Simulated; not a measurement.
# AsF3 (arsenic trifluoride): B3LYP/6-31G(d) (spherical functions)

What is the energy change on altering one bond length of AsF3 (arsenic trifluoride) at B3LYP/6-31G* (spherical functions)? 

Program for the calculation: unnamed code.

33 further runs of the same task are left out: 3 that didn't finish, 30 set aside as unsound or not needed.

**What is known from experiment.**

Arsenic trifluoride is a pyramidal molecule of C₃ᵥ symmetry. The values below are for the gas and are taken from reference works.

The As–F bond length is given as 1.706 Å [8], as 1.710 Å from electron diffraction and microwave work [7], and, in an older value, as 1.712 ± 0.005 Å [9]. The F–As–F angle is given as 95.8° [5], 95.9°, again from electron diffraction and microwave work [7], and 96.2° [6]. These values span 0.006 Å and 0.4°. A rotational constant of 0.1961011 cm⁻¹ is listed [10]; its size matches B, for rotation about an axis perpendicular to the threefold axis. Arsenic and fluorine each have a single stable isotope, so it refers to one isotopologue.

The vibrational frequencies are 738.5 cm⁻¹ for the symmetric stretch ν₁ (A₁), 336.8 cm⁻¹ for the symmetric bend ν₂ (A₁), 698.8 cm⁻¹ for the degenerate stretch ν₃ (E) and 262.0 cm⁻¹ for the degenerate bend ν₄ (E) [4]. Anharmonicity places observed stretching fundamentals below the harmonic frequencies, here by roughly 1%, which is far more than the last quoted digit.

The electric dipole moment is 2.59 ± 0.05 D [3]. In the ultraviolet photoelectron spectrum the first band, assigned to ionisation from an a₁ orbital, has a vertical energy of 13.00 eV [11].

The enthalpy of formation of the gas from the elements is −187.80 kcal/mol at 298 K and −186.82 kcal/mol at 0 K [2]. An older compilation gives −218.3 kcal/mol at 25 °C [1]; this is about 30 kcal/mol more negative than the usual value, near −188 kcal/mol, and is doubtful. Zero-point energy is greater in the molecule than in the elements from which it forms, so a static reaction energy should be more negative than the 0 K enthalpy, by roughly 2 kcal/mol.

Sources

[1] a printed reference work, on standard heats of formation of inorganic compounds
[2] a printed reference work, on standard thermochemical data for arsenic and barium compounds
[3] a printed reference work, on gas-phase electric dipole moments of inorganic molecules
[4] a printed reference work, on vibrational frequencies of pyramidal inorganic molecules and ions
[5] a printed reference work, on bond angles and electron pair repulsion in molecules
[6] a printed reference work, on shapes of AB3 molecules and bond angles
[7] a printed reference work, on gas-phase structures of small inorganic molecules
[8] a printed reference work, on bond lengths and angles of gas-phase molecules
[9] a printed reference work, on bonding and structure of organoarsenic and organoantimony compounds
[10] a printed reference work, on rotational constants and geometries of four-atomic molecules
[11] a printed reference work, on ultraviolet photoelectron ionization energies of small molecules

The runs below aren't set against these values.

**1. Starting point**

The species is AsF3 (4 atoms), meant as a singlet with charge 0. As SMILES, `F[As](F)F`. The shape is that of a PBE0-D4/def2-TZVP optimisation.

Bond lengths: F1–As2 1.715 Å, As2–F3 1.715 Å, As2–F4 1.715 Å. Angles: F1–As2–F3 95.9°, F1–As2–F4 95.9°, F3–As2–F4 95.9°.

**2. The energy at B3LYP/6-31G(d) (spherical functions)**

The input, input.yaml:

```yaml
crystal:
  periodic: [false, false, false]
  atoms:
    - {symbol: F, position_ang: [-0.445870, 0.395590, 1.362650]}
    - {symbol: As, position_ang: [-0.461950, -0.457240, -0.125630]}
    - {symbol: F, position_ang: [1.203970, -0.865930, -0.112740]}
    - {symbol: F, position_ang: [-0.296160, 0.927580, -1.124280]}
basis:
  gaussian: {orbitals: 6-31G_st_-spherical.json}
accuracy: high
output: {orbitals: {seedname: orbitals}}
hamiltonian: {xc: {name: B3LYP}}
```

The basis set 6-31G* is read from a file made from the Basis Set Exchange's data (not shown).

Command:

```sh
dft run input.yaml --threads 1 --pin off --max-ram 3480MiB --events-out events.jsonl --progress --plain --runs-dir runs
```

The log of the run:

```text
Warning: RAYON_NUM_THREADS=1 ignored (pool sized by the plan → 1); use --threads N
Functional definition: B3LYP
  name "B3LYP"
  parameter a0 = 0.2
  parameter ax = 0.72
  parameter ac = 0.81
  exchange = (1 - a0 - ax)*slater_x + ax*b88_x + a0*exact_x
  correlation = (1 - ac)*vwn_rpa_c + ac*lyp_c
1482 factors; integrals over basis functions are off by at most 4.4e-9 eV
mean field evaluation 1: about -68982.1009 eV, gradient 5.3e1 eV
mean field evaluation 2: about -68972.0410 eV, gradient 9.8e1 eV
mean field evaluation 4: about -68986.3822 eV, gradient 8.9e-1 eV
mean field evaluation 8: about -68986.4714 eV, gradient 4.2e-2 eV
mean field evaluation 16: about -68986.4714 eV, gradient 1.4e-6 eV
mean field -68986.47139773 eV, -2535.2060631566 hartree, gradient 5.8e-8 eV, S^2 0.000000; 0 other end points of the search recorded, 0 dependent functions left out
reference -68986.47142754 eV, -2535.2060642523 hartree; 30, 30 occupied and 44, 44 virtual orbitals, 1482 factors
Total energy: -68986.47142754 eV, -2535.2060642523 hartree
```

Run time: 4.5 s. Hardware: 1 thread of Arm Neoverse V2, shared host; peak memory 0.22 GiB.

**3. The distorted shape at the same level**

The input, in.yaml:

```yaml
crystal:
  periodic: [false, false, false]
  atoms:
    - {symbol: F, position_ang: [-0.443458, 0.523517, 1.585896]}
    - {symbol: As, position_ang: [-0.461950, -0.457240, -0.125630]}
    - {symbol: F, position_ang: [1.203970, -0.865930, -0.112740]}
    - {symbol: F, position_ang: [-0.296160, 0.927580, -1.124280]}
basis:
  gaussian: {orbitals: 6-31G_st_-spherical.json}
hamiltonian: {xc: {name: B3LYP}}
accuracy: high
output: {orbitals: {seedname: orbitals}}
```

The basis set 6-31G* is read from a file made from the Basis Set Exchange's data (not shown).

Command:

```sh
dft run in.yaml --threads 1 --pin off --max-ram 3480MiB --events-out events.jsonl --progress --plain --runs-dir runs
```

The log of the run, cut to the lines that bear on the results:

```text
Warning: RAYON_NUM_THREADS=1 ignored (pool sized by the plan → 1); use --threads N
[... 7 set-up lines as earlier in the session ...]
1463 factors; integrals over basis functions are off by at most 4.6e-9 eV
mean field evaluation 1: about -68980.5592 eV, gradient 5.7e1 eV
mean field evaluation 2: about -68953.2571 eV, gradient 1.4e2 eV
mean field evaluation 4: about -68985.7860 eV, gradient 7.6e0 eV
mean field evaluation 8: about -68985.9544 eV, gradient 1.7e-1 eV
mean field evaluation 16: about -68985.9544 eV, gradient 4.3e-5 eV
mean field -68985.95441071 eV, -2535.1870642342 hartree, gradient 2.8e-8 eV, S^2 0.000000; 0 other end points of the search recorded, 0 dependent functions left out
reference -68985.95444056 eV, -2535.1870653310 hartree; 30, 30 occupied and 44, 44 virtual orbitals, 1463 factors
Total energy: -68985.95444056 eV, -2535.1870653310 hartree
```

Wall time 4.2 s (1 thread of Arm Neoverse V2, shared host); peak memory 0.22 GiB.

**4. Summary of results**

Level: B3LYP/6-31G* (spherical functions).

| quantity | value |
| --- | --- |
| first shape: total energy | -2535.20606 Eh |
| first shape: HOMO energy | -9.28 eV |
| first shape: LUMO energy | -0.81 eV |
| first shape: HOMO–LUMO gap | 8.46 eV |
| distorted shape: total energy | -2535.18707 Eh |
| distorted shape: HOMO energy | -9.39 eV |
| distorted shape: LUMO energy | -1.91 eV |
| distorted shape: HOMO–LUMO gap | 7.48 eV |
| energy change with the F1–As2 bond stretched from 1.715 to 1.973 Å | 0.517 eV |

With the F1–As2 bond stretched from 1.715 to 1.973 Å the energy rises by 0.52 eV (49.9 kJ/mol). The first shape isn't relaxed at this level, so the change isn't measured from a minimum.
